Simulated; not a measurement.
**PO (Phosphorus monoxide) at UMP2/cc-pVTZ**

Aim: the vertical ionisation energy of PO (Phosphorus monoxide) at UMP2/cc-pVTZ, from 2 runs. 

Program for the calculation: unnamed code.

35 further runs of the same task are left out: 35 set aside as unsound or not needed.

**What is known from experiment.**

Q: How long is the bond?
A: Ultraviolet spectroscopy gives an equilibrium length $r_e = 1.4759$ Å [6]. An older compiled distance is $147.4$ pm [5]. Another old value, $1.449$ Å [4], is too short: it disagrees with the rotational constant below, whereas $1.4759$ Å fits it.

Q: What is the rotational constant?
A: For $^{31}\mathrm{P}^{16}\mathrm{O}$ in its $X\,^2\Pi$ ground state, the compiled $B_e$ is $0.7337$ cm$^{-1}$ [1].

Q: How far is the ground state split?
A: The two components of $X\,^2\Pi$ lie $223.8$ cm$^{-1}$ apart, an old value read from the heads of electronic bands [8].

Q: How strongly does PO bind an electron?
A: Compiled electron affinities of the neutral radical are $1.092$ eV [3] and $1.11$ eV [2], the latter being the older value. Spin-orbit coupling lowers neutral PO by half the doublet splitting, so a calculation without it overestimates the affinity by roughly $0.01$ eV on this account.

Q: How strong is the bond?
A: The compiled bond energy is $141$ kcal/mol [7]. Zero-point vibration takes up roughly $2$ kcal/mol of the well depth, so a static calculation should give a larger figure than a dissociation energy counted from the lowest vibrational level.

Sources

[1] a printed reference work, on spectroscopic constants of diatomic molecules
[2] a printed reference work, on molecular dipole moments, polarizabilities and electron affinities
[3] a printed reference work, on electron affinities of atoms and small molecules
[4] a printed reference work, on dissociation energies and lengths of chemical bonds
[5] a printed reference work, on bond energies and lengths of gaseous monoxides
[6] a printed reference work, on gas-phase molecular structures of inorganic molecules
[7] a printed reference work, on lone pairs, electronegativity and diatomic bond energies
[8] a printed reference work, on spectroscopic constants of diatomic molecules

The runs below aren't set against these values.

**1. Starting point**

PO: 2 atoms, total charge 0, spin state doublet. As SMILES, `O=[P]`. Geometry: relaxed at PBE0-D4/def2-TZVP.

Bond lengths: O1–P2 1.474 Å.

**2. The energy at UMP2/cc-pVTZ**

run.yaml reads:

```yaml
crystal:
  periodic: [false, false, false]
  atoms:
    - symbol: O
      position_ang: [0.000000, -0.000000, -0.009450]
    - symbol: P
      position_ang: [-0.000000, 0.000000, 1.464540]
basis:
  gaussian: {orbitals: cc-pVTZ}
correlation: {method: mp2, frozen_orbitals: {O: 1, P: 5}}
accuracy: high
magnetization: {spin_polarized: true, initial_magnetization: 1}
```

Started as:

```
dft run run.yaml --threads 1 --pin off --max-ram 3480MiB --events-out events.jsonl --progress --plain --runs-dir runs
```

Standard output:

```text
Warning: RAYON_NUM_THREADS=1 ignored (pool sized by the plan → 1); use --threads N
Functional definition: HF
  name "HF"
  exchange = exact_x
  correlation = 0
886 factors; integrals over basis functions are off by at most 4.0e-9 eV
mean field evaluation 1: about -11306.6966 eV, gradient 2.7e1 eV
mean field evaluation 2: about -11306.7039 eV, gradient 2.7e1 eV
mean field evaluation 4: about -11309.5357 eV, gradient 2.0e0 eV
mean field evaluation 8: about -11309.5829 eV, gradient 7.7e-3 eV
mean field evaluation 16: about -11308.7468 eV, gradient 8.1e0 eV
mean field evaluation 32: about -11309.2327 eV, gradient 2.7e0 eV
mean field -11309.58295099 eV, -415.6195075382 hartree, gradient 2.2e-8 eV, S^2 0.770999; 4 other end points of the search recorded, 0 dependent functions left out
6 core orbitals not correlated: weight in the atoms' cores, before any rotation towards them, 1.000 or more for the frozen orbitals, at most 0.000 for the correlated occupied ones
reference -11309.58295099 eV, -415.6195075382 hartree; 6, 5 occupied and 52, 53 virtual orbitals, 886 factors
second order -9.66762860 eV of doubles, -0.00000000 eV of singles
Total energy: -11319.25057959 eV, -415.9747863362 hartree
```

It took 0.96 s on 1 thread of Arm Neoverse V2, shared host; peak memory 0.11 GiB.

**3. The singlet cation at the same level**

in.yaml reads:

```yaml
crystal:
  periodic: [false, false, false]
  atoms:
    - {symbol: O, position_ang: [0.000000, -0.000000, -0.009450]}
    - {symbol: P, position_ang: [-0.000000, 0.000000, 1.464540]}
basis:
  gaussian:
    orbitals: cc-pVTZ
correlation:
  method: mp2
  frozen_orbitals: {O: 1, P: 5}
accuracy: high
total_charge: 1
```

Started as:

```
dft run in.yaml --threads 1 --pin off --max-ram 3480MiB --events-out events.jsonl --progress --plain --runs-dir runs
```

Standard output:

```text
Warning: RAYON_NUM_THREADS=1 ignored (pool sized by the plan → 1); use --threads N
[... 4 set-up lines as earlier in the session ...]
886 factors; integrals over basis functions are off by at most 4.0e-9 eV
mean field evaluation 1: about -11289.3537 eV, gradient 7.9e1 eV
mean field evaluation 2: about -11289.3589 eV, gradient 7.9e1 eV
mean field evaluation 4: about -11301.0184 eV, gradient 7.9e0 eV
mean field evaluation 8: about -11301.1975 eV, gradient 7.4e-4 eV
mean field -11301.19754064 eV, -415.3113493918 hartree, gradient 2.4e-8 eV, S^2 0.000000; 0 other end points of the search recorded, 0 dependent functions left out; unrestricted orbitals would lower it
mean field evaluation 16: about -11301.1323 eV, gradient 4.0e0 eV
6 core orbitals not correlated: weight in the atoms' cores, before any rotation towards them, 1.000 or more for the frozen orbitals, at most 0.000 for the correlated occupied ones
reference -11301.19754064 eV, -415.3113493918 hartree; 5, 5 occupied and 53, 53 virtual orbitals, 886 factors
second order -10.04977958 eV of doubles, -0.00000000 eV of singles
Total energy: -11311.24732023 eV, -415.6806719795 hartree
```

Wall time 0.54 s (1 thread of Arm Neoverse V2, shared host); peak memory 0.1 GiB.

**4. Results**

At UMP2/cc-pVTZ, 6 core orbitals frozen:

| quantity | value |
| --- | --- |
| doublet PO: total energy | -415.97479 Eh |
| doublet PO: correlation energy (6 core orbitals frozen) | -355.3 mEh |
| doublet PO: ⟨S²⟩ of the reference determinant | 0.771 |
| singlet cation: total energy | -415.68067 Eh |
| singlet cation: correlation energy (6 core orbitals frozen) | -369.3 mEh |
| vertical ionisation energy (to the singlet cation) | 8.003 eV |

The vertical ionisation energy comes to 8.00 eV (185 kcal/mol). Only the singlet of the ionised species was computed; a triplet could lie lower. The restricted solution (singlet cation) is unstable to spin breaking: an unrestricted one lies lower.
